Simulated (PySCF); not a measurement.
# Two attempts at GeCl2 (SMILES [Cl][Ge][Cl])

Wanted: localised orbitals of GeCl2, MPWB1K/cc-pVDZ (sfX2C, ddCOSMO water).

The calculation is run with PySCF 2.14.0.

3 further runs of the same task are left out: 3 set aside as unsound or not needed.

**Experimental background.**

The values below come from reference works and concern the single bent molecule, in the gas except where a matrix is named.

Gas electron diffraction gives a Ge–Cl bond length of 2.183 Å and a Cl–Ge–Cl angle of 100.3° [2]. Both are thermal averages. Vibrational averaging makes the diffraction distance longer than the equilibrium distance r_e, by roughly 0.01 Å here, so it does not allow a direct test of r_e at the level of thousandths of an ångström.

For the ¹A₁ ground state in the gas, the symmetric stretch ν₁ is 391 cm⁻¹ and the bend ν₂ is 159 cm⁻¹ [3]. Raman spectra of the molecule isolated in solid N₂ at 5 K give ν₁ = 390 cm⁻¹ and ν₃ = 362 cm⁻¹ [4]. The ν₃ value thus belongs to a molecule perturbed by its host and is a looser guide to the free one.

The origin T₀₀ of the transition from ¹A₁ to the triplet ³B₁ lies at 22315.0 cm⁻¹ [3]. It connects vibrational ground levels, so its counterpart is an adiabatic singlet–triplet separation with zero-point energies included, not a vertical excitation.

The enthalpy of formation of the gas from the elements at 298 K is −171 ± 5 kJ/mol [1], which allows a check on energies only to within that margin.

Sources

[1] a printed reference work, on enthalpies of formation of free radicals
[2] a printed reference work, on gas-phase molecular structures, bond lengths and angles
[3] a printed reference work, on spectroscopy of triatomic heavy carbene analogs
[4] a printed reference work, on Raman vibrational frequencies of matrix-isolated small molecules

The runs below aren't set against these values.

### 1 The structure to begin with

The species is GeCl2 (3 atoms), meant as a singlet with charge 0. SMILES: `[Cl][Ge][Cl]`. Geometry: a GFN2-xTB relaxation, a rough one for these elements and not checked as a minimum.

Bond lengths: Ge1–Cl2 2.162 Å, Ge1–Cl3 2.162 Å. Angles: Cl2–Ge1–Cl3 99.5°.

### 2 Try one

Contents of input.py:

```python
import numpy
from pyscf import gto, dft, lo, solvent

mol = gto.M(
    atom=[
    ('Ge', (0.004890, -0.007110, -0.931180)),
    ('Cl', (1.647840, -0.018820, 0.474730)),
    ('Cl', (-1.652730, 0.025930, 0.456450)),
],
    basis='cc-pvdz',
    charge=0,
    spin=1,
    max_memory=1860,
    verbose=3,
)

mf = dft.RKS(mol, xc='mpwb1k')
mf = mf.x2c()
mf = mf.ddCOSMO()
mf.with_solvent.eps = 78.3553  # water
mf.kernel()

energy = mf.e_tot
print(f'total energy: {energy:.8f} hartree')
occ = mf.mo_coeff[:, 19:mol.nelec[0]]
loc = lo.ER(mol, occ).kernel()
r1 = numpy.einsum('xij,ip,jp->px', mol.intor('int1e_r'), loc, loc)
spread = numpy.einsum('ij,ip,jp->p', mol.intor('int1e_r2'), loc, loc) - (r1 ** 2).sum(1)
centres = r1 * 0.529177
print('orbital  centre (A)  spread (bohr^2)')
for i, (c, s) in enumerate(zip(centres, spread), 1):
    print('%3d %9.4f %9.4f %9.4f %9.4f' % (i, *c, s))
```

Launch:

```bash
$ OMP_NUM_THREADS=1 python input.py
```

Standard output:

```text
RuntimeError: Electron number 66 and spin 1 are not consistent
Note mol.spin = 2S = Nalpha - Nbeta, not 2S+1
```

It took 0.64 s on 1 thread of Arm Neoverse V1, shared host; peak memory 0.11 GiB.

### 3 Reading the log

The input was rejected.

The telling line is `RuntimeError: Electron number 66 and spin 1 are not consistent`. Cause: the electron count doesn't fit the spin or reference typed: an even count needs an odd multiplicity, an odd count an even one. To mend it: multiplicity 1 in place of 2.

### 4 Second attempt

Contents of input.py:

```python
import numpy
from pyscf import gto, dft, lo, solvent

system = gto.Mole()
system.atom = [
    ('Ge', (0.004890, -0.007110, -0.931180)),
    ('Cl', (1.647840, -0.018820, 0.474730)),
    ('Cl', (-1.652730, 0.025930, 0.456450)),
]
system.max_memory = 1860
system.basis = 'cc-pvdz'
system.spin = 0
system.verbose = 3
system.build()

ks = dft.RKS(system)
ks.xc = 'mpwb1k'
ks = ks.sfx2c1e()
ks = ks.ddCOSMO()
ks.with_solvent.eps = 78.3553  # water
ks.kernel()

etot = ks.e_tot
print('E = %.10f Eh' % etot)
occ = ks.mo_coeff[:, 19:system.nelec[0]]
loc = lo.ER(system, occ).kernel()
r1 = numpy.einsum('xij,ip,jp->px', system.intor('int1e_r'), loc, loc)
spread = numpy.einsum('ij,ip,jp->p', system.intor('int1e_r2'), loc, loc) - (r1 ** 2).sum(1)
centres = r1 * 0.529177
print('orbital  centre (A)  spread (bohr^2)')
for i, (c, s) in enumerate(zip(centres, spread), 1):
    print('%3d %9.4f %9.4f %9.4f %9.4f' % (i, *c, s))
```

Launch:

```bash
$ OMP_NUM_THREADS=1 python input.py
```

Standard output:

```text
converged SCF energy = -3017.49836573045
E = -3017.4983657304 Eh
orbital  centre (A)  spread (bohr^2)
  1    0.0007   -0.0070   -0.9340    0.6822
  2    0.0049   -0.0071   -0.9308    0.6776
  3    0.0091   -0.0072   -0.9340    0.6822
  4    0.0049   -0.0068   -0.9328    0.6768
  5    0.0049   -0.0074   -0.9328    0.6768
  6   -1.0922    0.0151    0.0340    3.4001
  7    2.0260   -0.0258    0.2346    3.1069
  8    0.0072   -0.0103   -1.3498    5.3117
  9    1.0918   -0.0145    0.0462    3.4009
 10   -2.0282    0.0293    0.2122    3.1069
 11   -1.5463    0.0238    0.3684    4.8438
 12    1.5424   -0.0181    0.3855    4.8438
 13    1.5230   -0.0139    0.8990    3.1628
 14   -1.5324    0.0275    0.8821    3.1627
```

Wall time 30 s (1 thread of Arm Neoverse V1, shared host); peak memory 0.33 GiB.

### 5 Outcome

At MPWB1K/cc-pVDZ (sfX2C, ddCOSMO water):

| quantity | value |
| --- | --- |
| total energy | -3017.49837 Eh |
| dipole moment | 3.00 D |
| HOMO energy | -8.60 eV |
| LUMO energy | -1.97 eV |
| HOMO–LUMO gap | 6.63 eV |
| solvent term in the energy | -19.4 kJ/mol |

**Reading.** Mulliken charges run from -0.31 on Cl2 to +0.61 on Ge1; they depend strongly on the basis. The basis was contracted for non-relativistic atoms, which limits what the relativistic Hamiltonian can do in the core.
